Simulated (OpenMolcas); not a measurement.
**GeH4 (germane) at UHF/ANO-RCC-VDZP (DKH2, scramble 0.25)**

Wanted: a single-point energy of GeH4 (germane). 

Program for the calculation: OpenMolcas 26.06.

## (1) The structure to begin with

GeH4: 5 atoms, total charge 0, spin state singlet. As SMILES, `[GeH4]`. The coordinates come from a PBE0-D4/def2-TZVP relaxation.

Bond lengths: Ge1–H2 1.534 Å, Ge1–H3 1.534 Å, Ge1–H4 1.534 Å, Ge1–H5 1.534 Å. Angles: H2–Ge1–H3 109.5°, H2–Ge1–H4 109.5°, H2–Ge1–H5 109.5°, H3–Ge1–H4 109.5°, H3–Ge1–H5 109.5°, H4–Ge1–H5 109.5°.

## (2) A single-point energy at UHF/ANO-RCC-VDZP (DKH2, scramble 0.25)

mol.xyz reads:

```xyz
5

Ge     0.000100     0.000100     0.000000
H      1.148100    -0.756300     0.680600
H     -1.238800    -0.030000     0.904200
H     -0.329200    -0.669100    -1.340600
H      0.419800     1.455400    -0.244100
```

step1.input reads:

```
* GeH4 Hartree-Fock
>>> EXPORT MOLCAS_PRINT=2

&GATEWAY
 Coord
 mol.xyz
 Basis
 ANO-RCC-VDZP
 Group
 NoSym

&SEWARD

&SCF
 UHF
 Scramble
 0.25
 PrOrbitals
 1 2
```

Run with:

```bash
export MOLCAS_MEM=1860
pymolcas step1.input > step1.log
```

**Question.** What will come out? Wanted: total energy; dipole moment; HOMO energy; LUMO energy; HOMO–LUMO gap.

Answer, from the run:

At UHF/ANO-RCC-VDZP (DKH2, scramble 0.25):

| quantity | value |
| --- | --- |
| total energy | -2099.33359 Eh |
| dipole moment | 0.00 D |
| HOMO energy | -12.88 eV |
| LUMO energy | 2.43 eV |
| HOMO–LUMO gap | 15.31 eV |

**Reading.** Mulliken charges run from -0.25 on H2 to +0.98 on Ge1.

**Sources of the measured values.**

All the values below are taken from reference works and serve as general checks on a calculation rather than fine tests.

The Ge-H bond length of the tetrahedral molecule is given as 1.5251 Å, from infrared and Raman spectroscopy [2], and as 1.527 Å [1]. The two differ by about 0.002 Å, so either can serve as the reference for a computed geometry.

The fundamentals from vibrational spectroscopy are ν1 (a1) at 2106 cm⁻¹, ν2 (e) at 930.9 cm⁻¹, ν3 (t2) at 2113.6 cm⁻¹ and ν4 (t2) at 819.3 cm⁻¹ [3]. The antisymmetric stretch is also listed at 2114 cm⁻¹ [1]. In these older values the two stretches lie about 8 cm⁻¹ apart; later high-resolution work puts them closer still, within roughly 1 cm⁻¹, so their order is a poor test of a harmonic calculation. Against a static calculation, zero-point motion lengthens the bond by roughly 0.01 Å, and anharmonicity lowers the stretching fundamentals by roughly 80 cm⁻¹ from their harmonic values.

Soft X-ray absorption shows Ge 3p excitation lines at 124.7 and 129.7 eV [4]. These compare with energies of core-excited states, not with ground-state orbital energies.

The ⁷³Ge NMR shift is −283.7 ppm relative to Me4Ge [5], probably measured in the liquid or in solution rather than in the gas, so it is only a rough guide for the free molecule; a computed counterpart needs the shielding of both molecules at the same level of theory.

Two energies call for caution. The proton affinity, for formation of GeH5⁺, is 166.2 kcal/mol from work of 1980 [6]; it is tied to the scale of its time, and the later scale is higher. The first ionisation potential is listed as 11.33 eV [6], an old onset value well above the adiabatic threshold of about 10.5 eV from later photoionisation work, and it is not a sound reference for an adiabatic calculation.

Sources

[1] a printed reference work, on XH stretching frequencies of simple hydrides
[2] a printed reference work, on gas-phase molecular structures, bond lengths and angles
[3] a printed reference work, on vibrational frequencies of small polyatomic molecules
[4] a printed reference work, on synchrotron absorption and photoionization spectroscopy of molecules
[5] a printed reference work, on NMR chemical shifts of germanium, tin and lead
[6] a printed reference work, on gas-phase ion energetics and ionization potentials

Cost: the OpenMolcas run behind this (5 atoms in its input) needed 3.3 s of wall time on one thread of Intel Xeon 6975P-C (Granite Rapids). The host was shared, so the time is rough.
